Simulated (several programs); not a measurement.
# Many methods on one cell: Ga2O3 (corundum)

Measured values to be reproduced:
- volume: 9.625 Å³ an atom (from the lattice constants; a of alpha polymorph, hexagonal axes; a printed reference work on gallium oxide polymorphs, structure and material properties)

Ga2O3 in the corundum structure, relaxed with r2SCAN in the unnamed code, was computed with several methods. It is trigonal, R-3c (No. 167); a = 4.985 Å, c = 13.442 Å in the conventional setting, 9.64 Å³ an atom. Ga has 6 O at 1.93–2.07 Å; O has 4 Ga at 1.93–2.07 Å. Spin-unpolarised throughout.

```cif
data_structure
_symmetry_space_group_name_H-M 'P 1'
_symmetry_Int_Tables_number 1
_cell_length_a 5.3252
_cell_length_b 5.3252
_cell_length_c 5.3252
_cell_angle_alpha 55.810
_cell_angle_beta 55.810
_cell_angle_gamma 55.810
_cell_volume 96.41
loop_
_atom_site_label
_atom_site_type_symbol
_atom_site_fract_x
_atom_site_fract_y
_atom_site_fract_z
_atom_site_occupancy
Ga1 Ga 0.85543 0.85543 0.85543 1
Ga2 Ga 0.35543 0.35543 0.35543 1
Ga3 Ga 0.14457 0.14457 0.14457 1
Ga4 Ga 0.64457 0.64457 0.64457 1
O1 O 0.44637 0.05363 0.75000 1
O2 O 0.05363 0.75000 0.44637 1
O3 O 0.55363 0.94637 0.25000 1
O4 O 0.25000 0.55363 0.94637 1
O5 O 0.94637 0.25000 0.55363 1
O6 O 0.75000 0.44637 0.05363 1
```

Gaps and times are for a single point on this cell; volume and bulk modulus come from each method's own relaxation or energy curve at fixed shape, which is too stiff where a cell has free coordinates or axes. Times are rough, from shared hosts (Arm Neoverse V2; Intel Xeon 6975P-C; NVIDIA H100 80GB HBM3), and each method has its own mesh and cell size. A double dagger marks a value from a curve with shape and coordinates held. PM7 (MOPAC), GFN1-xTB (tblite), GFN2-xTB (tblite) treat a cluster of cells at its zone centre, which samples few k points: where these miss a band edge, the gap comes out too large for that reason alone. Gaps from k meshes are read at a limited set of points (mesh, symmetry points, PBE's band edges), so each method's own least gap may be somewhat smaller. xTB and the PM methods were fitted mostly to molecules, and can miss a solid's gap by electronvolts. Minimal bases can be far off for gaps. Times of the plane-wave ladder aren't listed, since it ran on unlike processors and cards. GLLB-SC's gap includes the derivative discontinuity. d marks a direct gap, i an indirect one (no mark: not told apart), a dash a value that wasn't computed or didn't pass its checks.

| method | kind | gap (eV) | own volume (Å³/atom) | bulk modulus (GPa) | atoms computed | processor time |
| --- | --- | --- | --- | --- | --- | --- |
| PBEsol | semilocal | – | 9.71 | – | 10 | – |
| light PBE (260 eV and a coarse mesh) | light plane-wave | 2.68 i | – | – | 10 | 1.6 s |
| LDA | semilocal | 2.78 i | 9.41 | – | 10 | – |
| PBE | semilocal | 2.85 i | 10.06 | 200‡ | 10 | – |
| GFN1-xTB (tblite) | tight binding | 1.55 | 10.42‡ | 145‡ | cluster | – |
| GFN2-xTB (tblite) | tight binding | 1.26 | 9.61‡ | 152‡ | cluster | – |
| r2SCAN | semilocal | 3.55 i | 9.64 | 236‡ | 10 | – |
| PBE/SZV (CP2K) | small basis | 2.36 i | – | – | 10 | – |
| PBE+SOC | semilocal | 2.85 i | – | – | 10 | – |
| GLLB-SC (GPAW) | model potential | 4.77 | – | – | 10 | – |
| LC-ωPBE | hybrid | 10.24 i | – | – | 10 | – |
| PM7 (MOPAC) | semi-empirical | 3.11 | – | – | cluster | – |
| HSE06 | hybrid | 4.62 i | – | – | 10 | – |
| PBE/DZVP (CP2K) | small basis | 2.79 i | 10.21‡ | 194‡ | 10 | – |
| PBE0 | hybrid | 5.34 i | – | – | 10 | – |
| DDH-PBE0 | hybrid | 5.13 i | – | – | 10 | – |

Against HSE06 (4.62 eV) and with closed or daggered gaps left aside, the nearest gap at the points sampled is that of GLLB-SC (GPAW) (+0.15 eV) and the farthest that of LC-ωPBE (+5.62 eV). HSE06 is only a yardstick of convenience: for gaps this wide it usually falls short of measured ones, so a larger value can be the better one.

Volumes against r2SCAN's: PBEsol +0.7 %, LDA -2.4 %, PBE +4.3 %.

Comparison with experiment:
- Volume, measured 9.625 Å³ an atom: PBEsol +0.9 %, LDA -2.2 %, PBE +4.5 %, r2SCAN +0.2 %.
The calculations are for a static lattice; samples hold vibrations, temperature and, in optical gaps, excitons. A measured value is shown where most reports agree with it, and only for the quantities listed.

Only the rows marked +SOC include spin-orbit coupling.
